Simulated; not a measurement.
# Ru: the cost of one run

Program: an electronic-structure code. Level of theory: DFT PBE, scalar-relativistic, plane waves, PAW. These are calculated values, not measurements.

## (1) Starting point

The structure is hexagonal, space group P6_3/mmc (No. 194). The conventional cell has a = 2.753 Å, b = 2.753 Å, c = 4.351 Å, α = 90.00°, β = 90.00°, γ = 120.00°. Os (site symmetry -6m2) is surrounded by 12 Os at 2.69 to 2.75 Å.

Coordinates:

```cif
data_structure
_symmetry_space_group_name_H-M 'P 1'
_symmetry_Int_Tables_number 1
_cell_length_a 2.7528
_cell_length_b 2.7528
_cell_length_c 4.3510
_cell_angle_alpha 90.000
_cell_angle_beta 90.000
_cell_angle_gamma 120.000
_cell_volume 28.55
loop_
_atom_site_label
_atom_site_type_symbol
_atom_site_fract_x
_atom_site_fract_y
_atom_site_fract_z
_atom_site_occupancy
Os1 Os 0.33333 0.66667 0.25000 1
Os2 Os 0.66667 0.33333 0.75000 1
```

It goes back to an entry of the Materials Project.

This cell was relaxed beforehand with the same method: volume 14.28 Å³/atom, gap on the mesh none (metal).

(A quick probe on a coarse mesh, which set the mesh and smearing, is not shown.)

## (3) Rough relaxation on the coarse mesh (Ru, the other end member)

The input, input.yaml:

```yaml
crystal:
  lattice:
    - [2.7788256704, 0.0, 0.0]
    - [-1.3894128352, 2.4065336233, 0.0]
    - [0.0, 0.0, 4.3921188561]
  atoms:
    - { symbol: Ru, position: [0.3333333333, 0.6666666667, 0.25] }
    - { symbol: Ru, position: [0.6666666667, 0.3333333333, 0.75] }
basis:
  ecutwfc: 420
kpoints:
  mp_grid: { grid: [12, 12, 4] }
hamiltonian:
  xc: pbe
scf:
  occupations: { method: gaussian, width: 0.1 }
output:
  forces: true
  stress: true
  eigenvalues: true
relax:
  adjacent_minimum: "off"
  f_tol: 0.05
  max_steps: 60
  cell: { stress_tol: 0.5 }
```

Launch:

```
$ dft run input.yaml --threads 1 --pin off --max-ram 2560MiB --backend cpu --events-out ev --progress --plain --runs-dir out
```

What time and memory should one allow on 1 thread of Intel Xeon Platinum 8488C (Sapphire Rapids), shared host?

About 9 s, with a peak of 0.35 GiB.
